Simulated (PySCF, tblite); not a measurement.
# CO₂: fragmentation of the cation, part 2 of 2

tblite 0.8.0 and PySCF 2.14.0. Atoms count from 0. The steps go on from the part before.

## 15. Single point (CO2): wavefunction

Geometry: PBE0-D3(BJ)/def2-SVP.

The job: settings as JSON, then the geometry in Å.

```
{"job": {"kind": "sp", "xc": "CCSD(T)", "basis": "jun-cc-pV(T+d)Z", "grid": 2}, "charge": 0, "multiplicity": 1}
O     -1.150141     0.163743    -0.012205
C      0.007499     0.102015    -0.008349
O      1.165122     0.040287    -0.004493
```

Level: wavefunction single point, frozen core, gas phase.

Output:

```text
final grid: 33624 points
cycle   1  E = -187.5932243129  dE =  6.692e-01  |g| = 7.752e-01  |ddm| = 1.327e+00
cycle   2  E = -187.6595739262  dE = -6.635e-02  |g| = 5.513e-01  |ddm| = 5.488e-01
cycle   3  E = -187.7086455293  dE = -4.907e-02  |g| = 4.528e-02  |ddm| = 2.247e-01
cycle   4  E = -187.7091164251  dE = -4.709e-04  |g| = 1.185e-02  |ddm| = 2.640e-02
cycle   5  E = -187.7091726145  dE = -5.619e-05  |g| = 2.532e-03  |ddm| = 1.016e-02
cycle   6  E = -187.7091761253  dE = -3.511e-06  |g| = 5.746e-04  |ddm| = 2.975e-03
cycle   7  E = -187.7091762458  dE = -1.205e-07  |g| = 1.163e-04  |ddm| = 6.264e-04
cycle   8  E = -187.7091762497  dE = -3.887e-09  |g| = 1.428e-05  |ddm| = 1.035e-04
converged SCF energy = -187.7091762497
E(HF, exact integrals) = -187.7092900099
E(MP2) = -188.3144718890
E(CCSD) = -188.3045477522
E(CCSD(T)) = -188.3336549814
T1 diagnostic = 0.0179
```

Run time: 13 s. Hardware: 1 thread of AMD EPYC 9R45, shared host; peak memory 1.2 GiB.

## 16. Single point (CO₂+ (doublet)): wavefunction

Geometry: PBE0-D3(BJ)/def2-SVP, that of another charge or spin state.

The job: settings as JSON, then the geometry in Å.

```
{"job": {"kind": "sp", "xc": "CCSD(T)", "basis": "jun-cc-pV(T+d)Z", "grid": 2}, "charge": 1, "multiplicity": 2}
O     -1.150141     0.163743    -0.012205
C      0.007499     0.102015    -0.008349
O      1.165122     0.040287    -0.004493
```

Level: wavefunction single point, frozen core, gas phase.

Output:

```text
final grid: 33624 points
cycle   1  E = -187.2272668853  dE = -6.315e-02  |g| = 1.707e-01  |ddm| = 2.230e-01
cycle   2  E = -187.2420656104  dE = -1.480e-02  |g| = 1.049e-01  |ddm| = 1.096e-01
cycle   3  E = -187.2476717462  dE = -5.606e-03  |g| = 4.630e-02  |ddm| = 4.555e-02
cycle   4  E = -187.2520273711  dE = -4.356e-03  |g| = 2.119e-02  |ddm| = 6.215e-02
cycle   5  E = -187.2529552044  dE = -9.278e-04  |g| = 6.657e-03  |ddm| = 3.807e-02
cycle   6  E = -187.2530315807  dE = -7.638e-05  |g| = 2.531e-03  |ddm| = 9.586e-03
cycle   7  E = -187.2530449312  dE = -1.335e-05  |g| = 8.936e-04  |ddm| = 4.944e-03
cycle   8  E = -187.2530462952  dE = -1.364e-06  |g| = 2.972e-04  |ddm| = 1.248e-03
cycle   9  E = -187.2530464484  dE = -1.532e-07  |g| = 8.162e-05  |ddm| = 4.408e-04
cycle  10  E = -187.2530464574  dE = -9.043e-09  |g| = 2.851e-05  |ddm| = 1.129e-04
converged SCF energy = -187.2530464574
E(HF, exact integrals) = -187.2531621862
E(MP2) = -187.7748496319
E(CCSD) = -187.8023006762
E(CCSD(T)) = -187.8279902590
T1 diagnostic = 0.0543
```

Wall time 79 s (1 thread of AMD EPYC 9R45, shared host); peak memory 7.7 GiB.

## 17. Single point (CO2): wavefunction

Geometry: PBE0-D3(BJ)/def2-SVP, that of another charge or spin state.

The job: settings as JSON, then the geometry in Å.

```
{"job": {"kind": "sp", "xc": "CCSD(T)", "basis": "jun-cc-pV(T+d)Z", "grid": 2}, "charge": 0, "multiplicity": 1}
O     -1.153388     0.163063    -0.024647
C      0.015145     0.100317    -0.016766
O      1.183661     0.037579    -0.008886
```

Level: wavefunction single point, frozen core, gas phase.

Output:

```text
final grid: 33624 points
cycle   1  E = -187.5864225621  dE =  6.123e-01  |g| = 7.848e-01  |ddm| = 1.324e+00
cycle   2  E = -187.6528458097  dE = -6.642e-02  |g| = 5.704e-01  |ddm| = 5.644e-01
cycle   3  E = -187.7058473151  dE = -5.300e-02  |g| = 4.636e-02  |ddm| = 2.333e-01
cycle   4  E = -187.7063316267  dE = -4.843e-04  |g| = 1.195e-02  |ddm| = 2.640e-02
cycle   5  E = -187.7063898641  dE = -5.824e-05  |g| = 2.549e-03  |ddm| = 1.040e-02
cycle   6  E = -187.7063934728  dE = -3.609e-06  |g| = 6.038e-04  |ddm| = 2.990e-03
cycle   7  E = -187.7063936116  dE = -1.388e-07  |g| = 1.283e-04  |ddm| = 6.718e-04
cycle   8  E = -187.7063936164  dE = -4.859e-09  |g| = 1.566e-05  |ddm| = 1.160e-04
converged SCF energy = -187.7063936164
E(HF, exact integrals) = -187.7065040944
E(MP2) = -188.3149284760
E(CCSD) = -188.3040953983
E(CCSD(T)) = -188.3338442695
T1 diagnostic = 0.0185
```

It took 14 s on 1 thread of AMD EPYC 9R45, shared host; peak memory 1.2 GiB.

## 18. Single point (CO2+ (doublet), O=C=[O+]): wavefunction

Geometry: PBE0-D3(BJ)/def2-SVP.

The job: settings as JSON, then the geometry in Å.

```
{"job": {"kind": "sp", "xc": "CCSD(T)", "basis": "jun-cc-pV(T+d)Z", "grid": 2}, "charge": 1, "multiplicity": 2}
O     -1.153388     0.163063    -0.024647
C      0.015145     0.100317    -0.016766
O      1.183661     0.037579    -0.008886
```

Method: wavefunction single point, frozen core, gas phase.

Output:

```text
final grid: 33624 points
cycle   1  E = -187.2252592891  dE = -6.332e-02  |g| = 1.728e-01  |ddm| = 2.234e-01
cycle   2  E = -187.2405512095  dE = -1.529e-02  |g| = 1.085e-01  |ddm| = 1.123e-01
cycle   3  E = -187.2465356302  dE = -5.984e-03  |g| = 4.765e-02  |ddm| = 4.709e-02
cycle   4  E = -187.2512786541  dE = -4.743e-03  |g| = 2.212e-02  |ddm| = 6.492e-02
cycle   5  E = -187.2523227732  dE = -1.044e-03  |g| = 7.021e-03  |ddm| = 4.077e-02
cycle   6  E = -187.2524088821  dE = -8.611e-05  |g| = 2.761e-03  |ddm| = 1.014e-02
cycle   7  E = -187.2524251001  dE = -1.622e-05  |g| = 1.007e-03  |ddm| = 5.562e-03
cycle   8  E = -187.2524268753  dE = -1.775e-06  |g| = 3.346e-04  |ddm| = 1.441e-03
cycle   9  E = -187.2524270733  dE = -1.980e-07  |g| = 9.524e-05  |ddm| = 5.020e-04
cycle  10  E = -187.2524270860  dE = -1.277e-08  |g| = 3.126e-05  |ddm| = 1.359e-04
cycle  11  E = -187.2524270866  dE = -5.595e-10  |g| = 1.210e-05  |ddm| = 2.282e-05
converged SCF energy = -187.2524270866
E(HF, exact integrals) = -187.2525393740
E(MP2) = -187.7747847961
E(CCSD) = -187.8031410692
E(CCSD(T)) = -187.8292728790
T1 diagnostic = 0.0564
```

Run time: 80 s. Hardware: 1 thread of AMD EPYC 9R45, shared host; peak memory 7.7 GiB.

## 19. Fragmentation of the cation: CCSD(T)/jun-cc-pV(T+d)Z

This step combines the energies above: geometries from PBE0-D3(BJ)/def2-SVP, zero-point and thermal terms from PBE0-D3(BJ)/def2-SVP.

The job: settings as JSON, then the geometry in Å.

```
{"job": {"kind": "ms", "cap": 5, "geom": {"xc": "PBE0", "basis": "def2-SVP", "d3": "d3bj", "grid": 1}, "hess": 1, "level": {"xc": "CCSD(T)", "basis": "jun-cc-pV(T+d)Z"}}, "charge": 0, "multiplicity": 1}
O     -1.150141     0.163743    -0.012205
C      0.007499     0.102015    -0.008349
O      1.165122     0.040287    -0.004493
```

Output:

```text
fragmentation thresholds of the radical cation, CCSD(T)/jun-cc-pV(T+d)Z // PBE0-D3(BJ)/def2-SVP
```

Run time: 3.1 min. Hardware: 1 thread of AMD EPYC 9R45, shared host; peak memory 7.7 GiB.

Key values:

| quantity | value |
| --- | --- |
| vertical ionisation | 13.76 eV |
| adiabatic ionisation | 13.64 eV |

No fragmentation channel was computed in this job.

## 20. Single point (CO₂): wavefunction

Geometry: PBE0-D3(BJ)/def2-SVP.

The job: settings as JSON, then the geometry in Å.

```
{"job": {"kind": "sp", "xc": "MP2", "basis": "jun-cc-pV(T+d)Z", "grid": 2}, "charge": 0, "multiplicity": 1}
O     -1.150141     0.163743    -0.012205
C      0.007499     0.102015    -0.008349
O      1.165122     0.040287    -0.004493
```

With the program's defaults for keys left out, this is: wavefunction single point, frozen core, gas phase.

Output:

```text
final grid: 33624 points
cycle   1  E = -187.5932243129  dE =  6.692e-01  |g| = 7.752e-01  |ddm| = 1.327e+00
cycle   2  E = -187.6595739262  dE = -6.635e-02  |g| = 5.513e-01  |ddm| = 5.488e-01
cycle   3  E = -187.7086455293  dE = -4.907e-02  |g| = 4.528e-02  |ddm| = 2.247e-01
cycle   4  E = -187.7091164251  dE = -4.709e-04  |g| = 1.185e-02  |ddm| = 2.640e-02
cycle   5  E = -187.7091726145  dE = -5.619e-05  |g| = 2.532e-03  |ddm| = 1.016e-02
cycle   6  E = -187.7091761253  dE = -3.511e-06  |g| = 5.746e-04  |ddm| = 2.975e-03
cycle   7  E = -187.7091762458  dE = -1.205e-07  |g| = 1.163e-04  |ddm| = 6.264e-04
cycle   8  E = -187.7091762497  dE = -3.887e-09  |g| = 1.428e-05  |ddm| = 1.035e-04
converged SCF energy = -187.7091762497
E(HF, exact integrals) = -187.7092900099
E(MP2) = -188.3144714546
```

It took 1.2 s on 1 thread of AMD EPYC 9R45, shared host.

## 21. Single point (CO2+ (doublet)): wavefunction

Geometry: PBE0-D3(BJ)/def2-SVP, that of another charge or spin state.

The job: settings as JSON, then the geometry in Å.

```
{"job": {"kind": "sp", "xc": "MP2", "basis": "jun-cc-pV(T+d)Z", "grid": 2}, "charge": 1, "multiplicity": 2}
O     -1.150141     0.163743    -0.012205
C      0.007499     0.102015    -0.008349
O      1.165122     0.040287    -0.004493
```

With the program's defaults for keys left out, this is: wavefunction single point, frozen core, gas phase.

Output:

```text
final grid: 33624 points
cycle   1  E = -187.2272668853  dE = -6.315e-02  |g| = 1.707e-01  |ddm| = 2.230e-01
cycle   2  E = -187.2420656104  dE = -1.480e-02  |g| = 1.049e-01  |ddm| = 1.096e-01
cycle   3  E = -187.2476717462  dE = -5.606e-03  |g| = 4.630e-02  |ddm| = 4.555e-02
cycle   4  E = -187.2520273711  dE = -4.356e-03  |g| = 2.119e-02  |ddm| = 6.215e-02
cycle   5  E = -187.2529552044  dE = -9.278e-04  |g| = 6.657e-03  |ddm| = 3.807e-02
cycle   6  E = -187.2530315807  dE = -7.638e-05  |g| = 2.531e-03  |ddm| = 9.586e-03
cycle   7  E = -187.2530449312  dE = -1.335e-05  |g| = 8.936e-04  |ddm| = 4.944e-03
cycle   8  E = -187.2530462952  dE = -1.364e-06  |g| = 2.972e-04  |ddm| = 1.248e-03
cycle   9  E = -187.2530464484  dE = -1.532e-07  |g| = 8.162e-05  |ddm| = 4.408e-04
cycle  10  E = -187.2530464574  dE = -9.043e-09  |g| = 2.851e-05  |ddm| = 1.129e-04
converged SCF energy = -187.2530464574
E(HF, exact integrals) = -187.2531621862
E(MP2) = -187.7748493769
```

Run time: 2 s. Hardware: 1 thread of AMD EPYC 9R45, shared host.

## 22. Single point (CO₂): wavefunction

Geometry: PBE0-D3(BJ)/def2-SVP, that of another charge or spin state.

The job: settings as JSON, then the geometry in Å.

```
{"job": {"kind": "sp", "xc": "MP2", "basis": "jun-cc-pV(T+d)Z", "grid": 2}, "charge": 0, "multiplicity": 1}
O     -1.153388     0.163063    -0.024647
C      0.015145     0.100317    -0.016766
O      1.183661     0.037579    -0.008886
```

Method: wavefunction single point, frozen core, gas phase.

Output:

```text
final grid: 33624 points
cycle   1  E = -187.5864225621  dE =  6.123e-01  |g| = 7.848e-01  |ddm| = 1.324e+00
cycle   2  E = -187.6528458097  dE = -6.642e-02  |g| = 5.704e-01  |ddm| = 5.644e-01
cycle   3  E = -187.7058473151  dE = -5.300e-02  |g| = 4.636e-02  |ddm| = 2.333e-01
cycle   4  E = -187.7063316267  dE = -4.843e-04  |g| = 1.195e-02  |ddm| = 2.640e-02
cycle   5  E = -187.7063898641  dE = -5.824e-05  |g| = 2.549e-03  |ddm| = 1.040e-02
cycle   6  E = -187.7063934728  dE = -3.609e-06  |g| = 6.038e-04  |ddm| = 2.990e-03
cycle   7  E = -187.7063936116  dE = -1.388e-07  |g| = 1.283e-04  |ddm| = 6.718e-04
cycle   8  E = -187.7063936164  dE = -4.859e-09  |g| = 1.566e-05  |ddm| = 1.160e-04
converged SCF energy = -187.7063936164
E(HF, exact integrals) = -187.7065040944
E(MP2) = -188.3149280146
```

Wall time 1.2 s (1 thread of AMD EPYC 9R45, shared host).

## 23. Single point (CO₂+ (doublet), O=C=[O+]): wavefunction

Geometry: PBE0-D3(BJ)/def2-SVP.

The job: settings as JSON, then the geometry in Å.

```
{"job": {"kind": "sp", "xc": "MP2", "basis": "jun-cc-pV(T+d)Z", "grid": 2}, "charge": 1, "multiplicity": 2}
O     -1.153388     0.163063    -0.024647
C      0.015145     0.100317    -0.016766
O      1.183661     0.037579    -0.008886
```

With the program's defaults for keys left out, this is: wavefunction single point, frozen core, gas phase.

Output:

```text
final grid: 33624 points
cycle   1  E = -187.2252592891  dE = -6.332e-02  |g| = 1.728e-01  |ddm| = 2.234e-01
cycle   2  E = -187.2405512095  dE = -1.529e-02  |g| = 1.085e-01  |ddm| = 1.123e-01
cycle   3  E = -187.2465356302  dE = -5.984e-03  |g| = 4.765e-02  |ddm| = 4.709e-02
cycle   4  E = -187.2512786541  dE = -4.743e-03  |g| = 2.212e-02  |ddm| = 6.492e-02
cycle   5  E = -187.2523227732  dE = -1.044e-03  |g| = 7.021e-03  |ddm| = 4.077e-02
cycle   6  E = -187.2524088821  dE = -8.611e-05  |g| = 2.761e-03  |ddm| = 1.014e-02
cycle   7  E = -187.2524251001  dE = -1.622e-05  |g| = 1.007e-03  |ddm| = 5.562e-03
cycle   8  E = -187.2524268753  dE = -1.775e-06  |g| = 3.346e-04  |ddm| = 1.441e-03
cycle   9  E = -187.2524270733  dE = -1.980e-07  |g| = 9.524e-05  |ddm| = 5.020e-04
cycle  10  E = -187.2524270860  dE = -1.277e-08  |g| = 3.126e-05  |ddm| = 1.359e-04
cycle  11  E = -187.2524270866  dE = -5.595e-10  |g| = 1.210e-05  |ddm| = 2.282e-05
converged SCF energy = -187.2524270866
E(HF, exact integrals) = -187.2525393740
E(MP2) = -187.7747845123
```

It took 2 s on 1 thread of AMD EPYC 9R45, shared host.

## 24. Fragmentation of the cation: MP2/jun-cc-pV(T+d)Z

This step combines the energies above: geometries from PBE0-D3(BJ)/def2-SVP, zero-point and thermal terms from PBE0-D3(BJ)/def2-SVP.

The job: settings as JSON, then the geometry in Å.

```
{"job": {"kind": "ms", "cap": 5, "geom": {"xc": "PBE0", "basis": "def2-SVP", "d3": "d3bj", "grid": 1}, "hess": 1, "level": {"xc": "MP2", "basis": "jun-cc-pV(T+d)Z"}}, "charge": 0, "multiplicity": 1}
O     -1.150141     0.163743    -0.012205
C      0.007499     0.102015    -0.008349
O      1.165122     0.040287    -0.004493
```

Output:

```text
fragmentation thresholds of the radical cation, MP2/jun-cc-pV(T+d)Z // PBE0-D3(BJ)/def2-SVP
```

Wall time 6.6 s (1 thread of AMD EPYC 9R45, shared host).

From this job:

| quantity | value |
| --- | --- |
| vertical ionisation | 14.68 eV |
| adiabatic ionisation | 14.60 eV |

No fragmentation channel was computed in this job.

## 25. Single point (CO2): HF/jun-cc-pV(T+d)Z

Geometry: PBE0-D3(BJ)/def2-SVP.

The job: settings as JSON, then the geometry in Å.

```
{"job": {"kind": "sp", "xc": "HF", "basis": "jun-cc-pV(T+d)Z", "grid": 2}, "charge": 0, "multiplicity": 1}
O     -1.150141     0.163743    -0.012205
C      0.007499     0.102015    -0.008349
O      1.165122     0.040287    -0.004493
```

Output:

```text
final grid: 33624 points
cycle   1  E = -187.5932243129  dE =  6.692e-01  |g| = 7.752e-01  |ddm| = 1.327e+00
cycle   2  E = -187.6595739262  dE = -6.635e-02  |g| = 5.513e-01  |ddm| = 5.488e-01
cycle   3  E = -187.7086455293  dE = -4.907e-02  |g| = 4.528e-02  |ddm| = 2.247e-01
cycle   4  E = -187.7091164251  dE = -4.709e-04  |g| = 1.185e-02  |ddm| = 2.640e-02
cycle   5  E = -187.7091726145  dE = -5.619e-05  |g| = 2.532e-03  |ddm| = 1.016e-02
cycle   6  E = -187.7091761253  dE = -3.511e-06  |g| = 5.746e-04  |ddm| = 2.975e-03
cycle   7  E = -187.7091762458  dE = -1.205e-07  |g| = 1.163e-04  |ddm| = 6.264e-04
cycle   8  E = -187.7091762497  dE = -3.887e-09  |g| = 1.428e-05  |ddm| = 1.035e-04
converged SCF energy = -187.7091762497
```

Run time: 0.18 s. Hardware: 1 thread of AMD EPYC 9R45, shared host.

## 26. Single point (CO2+ (doublet)): HF/jun-cc-pV(T+d)Z

Geometry: PBE0-D3(BJ)/def2-SVP, that of another charge or spin state.

The job: settings as JSON, then the geometry in Å.

```
{"job": {"kind": "sp", "xc": "HF", "basis": "jun-cc-pV(T+d)Z", "grid": 2}, "charge": 1, "multiplicity": 2}
O     -1.150141     0.163743    -0.012205
C      0.007499     0.102015    -0.008349
O      1.165122     0.040287    -0.004493
```

Output:

```text
final grid: 33624 points
cycle   1  E = -187.2272668853  dE = -6.315e-02  |g| = 1.707e-01  |ddm| = 2.230e-01
cycle   2  E = -187.2420656104  dE = -1.480e-02  |g| = 1.049e-01  |ddm| = 1.096e-01
cycle   3  E = -187.2476717462  dE = -5.606e-03  |g| = 4.630e-02  |ddm| = 4.555e-02
cycle   4  E = -187.2520273711  dE = -4.356e-03  |g| = 2.119e-02  |ddm| = 6.215e-02
cycle   5  E = -187.2529552044  dE = -9.278e-04  |g| = 6.657e-03  |ddm| = 3.807e-02
cycle   6  E = -187.2530315807  dE = -7.638e-05  |g| = 2.531e-03  |ddm| = 9.586e-03
cycle   7  E = -187.2530449312  dE = -1.335e-05  |g| = 8.936e-04  |ddm| = 4.944e-03
cycle   8  E = -187.2530462952  dE = -1.364e-06  |g| = 2.972e-04  |ddm| = 1.248e-03
cycle   9  E = -187.2530464484  dE = -1.532e-07  |g| = 8.162e-05  |ddm| = 4.408e-04
cycle  10  E = -187.2530464574  dE = -9.043e-09  |g| = 2.851e-05  |ddm| = 1.129e-04
converged SCF energy = -187.2530464574
```

Wall time 0.26 s (1 thread of AMD EPYC 9R45, shared host).

## 27. Single point (CO2): HF/jun-cc-pV(T+d)Z

Geometry: PBE0-D3(BJ)/def2-SVP, that of another charge or spin state.

The job: settings as JSON, then the geometry in Å.

```
{"job": {"kind": "sp", "xc": "HF", "basis": "jun-cc-pV(T+d)Z", "grid": 2}, "charge": 0, "multiplicity": 1}
O     -1.153388     0.163063    -0.024647
C      0.015145     0.100317    -0.016766
O      1.183661     0.037579    -0.008886
```

Output:

```text
final grid: 33624 points
cycle   1  E = -187.5864225621  dE =  6.123e-01  |g| = 7.848e-01  |ddm| = 1.324e+00
cycle   2  E = -187.6528458097  dE = -6.642e-02  |g| = 5.704e-01  |ddm| = 5.644e-01
cycle   3  E = -187.7058473151  dE = -5.300e-02  |g| = 4.636e-02  |ddm| = 2.333e-01
cycle   4  E = -187.7063316267  dE = -4.843e-04  |g| = 1.195e-02  |ddm| = 2.640e-02
cycle   5  E = -187.7063898641  dE = -5.824e-05  |g| = 2.549e-03  |ddm| = 1.040e-02
cycle   6  E = -187.7063934728  dE = -3.609e-06  |g| = 6.038e-04  |ddm| = 2.990e-03
cycle   7  E = -187.7063936116  dE = -1.388e-07  |g| = 1.283e-04  |ddm| = 6.718e-04
cycle   8  E = -187.7063936164  dE = -4.859e-09  |g| = 1.566e-05  |ddm| = 1.160e-04
converged SCF energy = -187.7063936164
```

It took 0.17 s on 1 thread of AMD EPYC 9R45, shared host.

## 28. Single point (CO₂+ (doublet), O=C=[O+]): HF/jun-cc-pV(T+d)Z

Geometry: PBE0-D3(BJ)/def2-SVP.

The job: settings as JSON, then the geometry in Å.

```
{"job": {"kind": "sp", "xc": "HF", "basis": "jun-cc-pV(T+d)Z", "grid": 2}, "charge": 1, "multiplicity": 2}
O     -1.153388     0.163063    -0.024647
C      0.015145     0.100317    -0.016766
O      1.183661     0.037579    -0.008886
```

Output:

```text
final grid: 33624 points
cycle   1  E = -187.2252592891  dE = -6.332e-02  |g| = 1.728e-01  |ddm| = 2.234e-01
cycle   2  E = -187.2405512095  dE = -1.529e-02  |g| = 1.085e-01  |ddm| = 1.123e-01
cycle   3  E = -187.2465356302  dE = -5.984e-03  |g| = 4.765e-02  |ddm| = 4.709e-02
cycle   4  E = -187.2512786541  dE = -4.743e-03  |g| = 2.212e-02  |ddm| = 6.492e-02
cycle   5  E = -187.2523227732  dE = -1.044e-03  |g| = 7.021e-03  |ddm| = 4.077e-02
cycle   6  E = -187.2524088821  dE = -8.611e-05  |g| = 2.761e-03  |ddm| = 1.014e-02
cycle   7  E = -187.2524251001  dE = -1.622e-05  |g| = 1.007e-03  |ddm| = 5.562e-03
cycle   8  E = -187.2524268753  dE = -1.775e-06  |g| = 3.346e-04  |ddm| = 1.441e-03
cycle   9  E = -187.2524270733  dE = -1.980e-07  |g| = 9.524e-05  |ddm| = 5.020e-04
cycle  10  E = -187.2524270860  dE = -1.277e-08  |g| = 3.126e-05  |ddm| = 1.359e-04
cycle  11  E = -187.2524270866  dE = -5.595e-10  |g| = 1.210e-05  |ddm| = 2.282e-05
converged SCF energy = -187.2524270866
```

Wall time 0.27 s (1 thread of AMD EPYC 9R45, shared host).

## 29. Fragmentation of the cation: HF/jun-cc-pV(T+d)Z

This step combines the energies above: geometries from PBE0-D3(BJ)/def2-SVP, zero-point and thermal terms from PBE0-D3(BJ)/def2-SVP.

The job: settings as JSON, then the geometry in Å.

```
{"job": {"kind": "ms", "cap": 5, "geom": {"xc": "PBE0", "basis": "def2-SVP", "d3": "d3bj", "grid": 1}, "hess": 1, "level": {"xc": "HF", "basis": "jun-cc-pV(T+d)Z"}}, "charge": 0, "multiplicity": 1}
O     -1.150141     0.163743    -0.012205
C      0.007499     0.102015    -0.008349
O      1.165122     0.040287    -0.004493
```

Output:

```text
fragmentation thresholds of the radical cation, HF/jun-cc-pV(T+d)Z // PBE0-D3(BJ)/def2-SVP
```

It took 1 s on 1 thread of AMD EPYC 9R45, shared host.

In short:

| quantity | value |
| --- | --- |
| vertical ionisation | 12.41 eV |
| adiabatic ionisation | 12.34 eV |

No fragmentation channel was computed in this job.

## 30. Summary of results

The summary covers parts 1 to 2.

```
                                               quantity                   value
              strongest single infrared mode (GFN2-xTB)  2595 cm⁻¹, 1047 km/mol
                           zero-point energy (GFN2-xTB)            7.5 kcal/mol
                                            point group                   Dinfh
                   rotational constants (main isotopes)        11.76, 11.76 GHz
   vertical ionisation (step 14, PBE0-D3(BJ)/def2-TZVP)                13.74 eV
  adiabatic ionisation (step 14, PBE0-D3(BJ)/def2-TZVP)                13.64 eV
 vertical ionisation (step 19, CCSD(T)/jun-cc-pV(T+d)Z)                13.76 eV
adiabatic ionisation (step 19, CCSD(T)/jun-cc-pV(T+d)Z)                13.64 eV
     vertical ionisation (step 24, MP2/jun-cc-pV(T+d)Z)                14.68 eV
    adiabatic ionisation (step 24, MP2/jun-cc-pV(T+d)Z)                14.60 eV
      vertical ionisation (step 29, HF/jun-cc-pV(T+d)Z)                12.41 eV
     adiabatic ionisation (step 29, HF/jun-cc-pV(T+d)Z)                12.34 eV
```

**Reading.** All 4 modes are real, so the xTB geometry is a minimum. The strongest single mode, at 2595 cm⁻¹, moves mainly C1. Unscaled tight-binding wavenumbers are off by several per cent, some by more. Its intensities can rank the bands wrongly. In steps 16, 18, 21, 23, 26, 28 the state is spin-contaminated. Hartree-Fock lacks correlation, so its bond and fragment energies are far off.

Measured vertical value: 13.8 eV (a printed reference work, monograph); the calculated vertical value at PBE0-D3(BJ)/def2-TZVP, 13.74 eV, differs by -0.06 eV.
